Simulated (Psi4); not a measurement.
# AlCl3 (aluminium trichloride (monomer)) at B3LYP/6-31G(d) (Cartesian functions)

Aim: the energy change on altering one bond length of AlCl3 (aluminium trichloride (monomer)) at B3LYP/6-31G* (Cartesian functions), from 2 runs. 

The results are computed with Psi4 1.11.

1 further run of the same task is left out (set aside as unsound or not needed).

**What is known from experiment.**

The AlCl₃ monomer is a planar molecule of D₃h symmetry, in which three equivalent polar Al–Cl bonds surround an aluminium atom that is short of an electron pair and therefore readily forms the chlorine-bridged dimer Al₂Cl₆.

For the length of these bonds, one reference work gives 2.063 Å from gas electron diffraction [5] and another gives 206.8 pm (2.068 Å) [4], a difference of 0.005 Å. The electron-diffraction distance is averaged over thermal vibration and so exceeds the equilibrium distance of a static calculation, by roughly 0.01 Å.

The valence orbitals appear in the gas-phase photoelectron spectrum, for which a reference work lists six bands. The first four, at 12.01, 12.47, 12.73 and 13.33 eV, are assigned to chlorine π orbitals, and the last two, at 14.04 and 15.97 eV, to σ-bonding orbitals [3]. This count matches the symmetry: in D₃h the six chlorine π orbitals form four levels, two of them doubly degenerate, and the three σ-bonding orbitals form two levels, one of them doubly degenerate. The π bands span 1.32 eV, and the two σ bands lie 1.93 eV apart.

The enthalpy of formation of the gaseous monomer from the elements is given in compilations as −584.50 kJ/mol [1] and −583.2 kJ/mol [2], which differ by 1.3 kJ/mol. Both refer to one mole of AlCl₃ units as separate molecules, so the energy released on dimerisation is not included.

Sources

[1] a printed reference work, on thermochemical data of aluminium and boron compounds
[2] a printed reference work, on standard thermodynamic data of inorganic compounds
[3] a printed reference work, on photoelectron spectra of gaseous metal halides and oxides
[4] a printed reference work, on bond lengths and angles of period 3 molecules
[5] a printed reference work, on gas-phase structures of small inorganic molecules

This is context; the session makes no direct comparison.

### Step 1. Starting point

AlCl3 has 4 atoms, charge 0, and is taken as a singlet. As SMILES, `[Cl][Al]([Cl])[Cl]`. Geometry: a GFN2-xTB relaxation, a rough one for these elements and not checked as a minimum.

Bond lengths: Al1–Cl2 2.030 Å, Al1–Cl3 2.030 Å, Al1–Cl4 2.030 Å. Angles: Cl2–Al1–Cl3 120.0°, Cl2–Al1–Cl4 120.0°, Cl3–Al1–Cl4 120.0°.

### Step 2. The energy at B3LYP/6-31G(d) (Cartesian functions)

Input file calc.py:

```python
import psi4

psi4.set_memory('1600 MB')
psi4.set_num_threads(1)
psi4.core.set_output_file('psi4.out', False)

geom = psi4.geometry("""
0 1
Al    -0.000090    -0.000130     0.000260
Cl     2.029580    -0.026890     0.012730
Cl    -0.991250     1.771260    -0.016960
Cl    -1.038240    -1.744250     0.003970
units angstrom
symmetry c1
""")

psi4.set_options({
    'basis': '6-31G*',
    'puream': False,
    'e_convergence': 1e-09,
    'd_convergence': 1e-08,
    'scf_type': 'pk',
    'dft_radial_points': 99,
    'dft_spherical_points': 590,
})

energy_value, wavefunction = psi4.energy("b3lyp", molecule=geom, return_wfn=True)
psi4.oeprop(wavefunction, "WIBERG_LOWDIN_INDICES", "MULLIKEN_CHARGES", "LOWDIN_CHARGES")
print(f'total energy {energy_value:.8f} hartree = {energy_value * 27.211386:.5f} eV')
```

The run is started by

```
$ python calc.py
```

psi4.out:

```text
[...]
  Running in c1 symmetry.
[...]
  Nuclear repulsion =  303.340566054171802
[...]
  Multiplicity = 1
[...]
  Nalpha       = 32
  Nbeta        = 32
[...]
    Number of basis functions: 76
[...]
   @RKS iter   1: -1623.15001871953837   -2.56706e-02   4.97000e-03 ADIIS/DIIS
[...]
   @RKS iter   8: -1623.22962386667109   -2.50111e-12   3.51627e-09 DIIS
[...]
    Orbital Energies [Eh]
    ---------------------
    Doubly Occupied:
       1A   -101.555239     2A   -101.555209     3A   -101.555208
       4A    -56.140297     5A     -9.475085     6A     -9.475054
       7A     -9.475040     8A     -7.235131     9A     -7.235103
      10A     -7.235081    11A     -7.231196    12A     -7.231160
      13A     -7.231147    14A     -7.230299    15A     -7.230264
      16A     -7.230263    17A     -4.226075    18A     -2.781745
      19A     -2.777840    20A     -2.777839    21A     -0.854140
      22A     -0.834913    23A     -0.834878    24A     -0.473992
      25A     -0.410903    26A     -0.410880    27A     -0.377669
      28A     -0.358828    29A     -0.358817    30A     -0.351951
      31A     -0.351921    32A     -0.332549
[...]
  @RKS Final Energy: -1623.22962386667109
   => Energetics <=
    Nuclear Repulsion Energy =            303.3405660541718021
    One-Electron Energy =               -2848.1607149708866018
    Two-Electron Energy =                1005.0113632582886112
    DFT Exchange-Correlation Energy =     -83.4208382082447173
    Empirical Dispersion Energy =           0.0000000000000000
    VV10 Nonlocal Energy =                  0.0000000000000000
    Total Energy =                      -1623.2296238666710906
[...]
 Multipole Moments:
 ------------------------------------------------------------------------------------
     Multipole            Electronic (a.u.)      Nuclear  (a.u.)        Total (a.u.)
 ------------------------------------------------------------------------------------
 L = 1.  Multiply by 2.5417464519 to convert [e a0] to [Debye]
 Dipole X            :         -0.0003674            0.0000211           -0.0003463
 Dipole Y            :         -0.0005893            0.0000299           -0.0005594
 Dipole Z            :          0.0006534           -0.0000610            0.0005925
 Magnitude           :                                                    0.0008854
[...]
  Mulliken Charges: (a.u.)
   Center  Symbol    Alpha    Beta     Spin     Total
       1    AL     6.25520  6.25520  0.00000  0.48961
       2    CL     8.58162  8.58162  0.00000 -0.16325
       3    CL     8.58163  8.58163  0.00000 -0.16326
       4    CL     8.58155  8.58155  0.00000 -0.16310
   Total alpha = 32.00000, Total beta = 32.00000, Total charge =  0.00000
  Lowdin Charges: (a.u.)
   Center  Symbol    Alpha    Beta     Spin     Total
       1    AL     6.37745  6.37745  0.00000  0.24509
       2    CL     8.53887  8.53887  0.00000 -0.07774
[...]
```

The script printed:

```text
total energy -1623.22962387 hartree = -44170.32786 eV
```

Wall time 26 s (1 thread of Intel Xeon at 2.50GHz (Skylake/Cascade Lake), shared host); peak memory 0.61 GiB.

### Step 3. The distorted shape

Input file input.in:

```
memory 1600 MB

molecule geom {
  0 1
  Al    -0.609041     0.007899    -0.003481
  Cl     2.029580    -0.026890     0.012730
  Cl    -1.600201     1.779289    -0.020701
  Cl    -1.647191    -1.736221     0.000229
  symmetry c1
}

set {
  puream               false
  e_convergence        1e-09
  d_convergence        1e-08
  scf_type             pk
  dft_radial_points    99
  dft_spherical_points 590
}

e = energy("b3lyp/6-31G*")
```

The run is started by

```
$ psi4 -n 1 input.in input.out
```

input.out:

```text
[...]
  Running in c1 symmetry.
[...]
  Nuclear repulsion =  278.481934086298963
[...]
  Multiplicity = 1
[...]
  Nalpha       = 32
  Nbeta        = 32
[...]
    Number of basis functions: 76
[...]
   @RKS iter   1: -1623.08830191790730   -2.13251e-01   5.19873e-03 DIIS/ADIIS
[...]
   @RKS iter  10: -1623.18493530385945   -3.29692e-11   5.55998e-09 DIIS
[...]
    Orbital Energies [Eh]
    ---------------------
    Doubly Occupied:
       1A   -101.579419     2A   -101.579390     3A   -101.527510
       4A    -56.185735     5A     -9.498851     6A     -9.498817
       7A     -9.440334     8A     -7.259225     9A     -7.259189
      10A     -7.254793    11A     -7.254757    12A     -7.253951
      13A     -7.253919    14A     -7.202566    15A     -7.195964
      16A     -7.195577    17A     -4.264428    18A     -2.820497
      19A     -2.816365    20A     -2.816128    21A     -0.869970
      22A     -0.856738    23A     -0.772718    24A     -0.484459
      25A     -0.428023    26A     -0.393434    27A     -0.390290
      28A     -0.372056    29A     -0.362889    30A     -0.343760
      31A     -0.302451    32A     -0.299974
[...]
  @RKS Final Energy: -1623.18493530385945
   => Energetics <=
    Nuclear Repulsion Energy =            278.4819340862989634
    One-Electron Energy =               -2798.0209561674018914
    Two-Electron Energy =                 979.6798808035945285
    DFT Exchange-Correlation Energy =     -83.3257940263511756
    Empirical Dispersion Energy =           0.0000000000000000
    VV10 Nonlocal Energy =                  0.0000000000000000
    Total Energy =                      -1623.1849353038592199
[...]
 Multipole Moments:
 ------------------------------------------------------------------------------------
     Multipole            Electronic (a.u.)      Nuclear  (a.u.)        Total (a.u.)
 ------------------------------------------------------------------------------------
 L = 1.  Multiply by 2.5417464519 to convert [e a0] to [Debye]
 Dipole X            :         -1.1255479            0.0357165           -1.0898313
 Dipole Y            :          0.0143152           -0.0004407            0.0138745
 Dipole Z            :         -0.0063461            0.0001583           -0.0061878
 Magnitude           :                                                    1.0899372
[...]
```

It took 21 s on 1 thread of Intel Xeon at 2.50GHz (Skylake/Cascade Lake), shared host; peak memory 0.6 GiB.

### Step 4. What came out

Level: B3LYP/6-31G* (Cartesian functions).

| quantity | value |
| --- | --- |
| first shape: total energy | -1623.22962 Eh |
| first shape: dipole moment | 0.00 D |
| first shape: HOMO energy | -9.05 eV |
| first shape: LUMO energy | -1.35 eV |
| first shape: HOMO–LUMO gap | 7.70 eV |
| distorted shape: total energy | -1623.18494 Eh |
| distorted shape: dipole moment | 2.77 D |
| distorted shape: HOMO energy | -8.16 eV |
| distorted shape: LUMO energy | -3.14 eV |
| distorted shape: HOMO–LUMO gap | 5.02 eV |
| energy change with the Al1–Cl2 bond stretched from 2.030 to 2.639 Å | 1.216 eV |

What this shows: With the Al1–Cl2 bond stretched from 2.030 to 2.639 Å the energy rises by 1.22 eV (28 kcal/mol). The first shape isn't relaxed at this level, so the change isn't measured from a minimum.
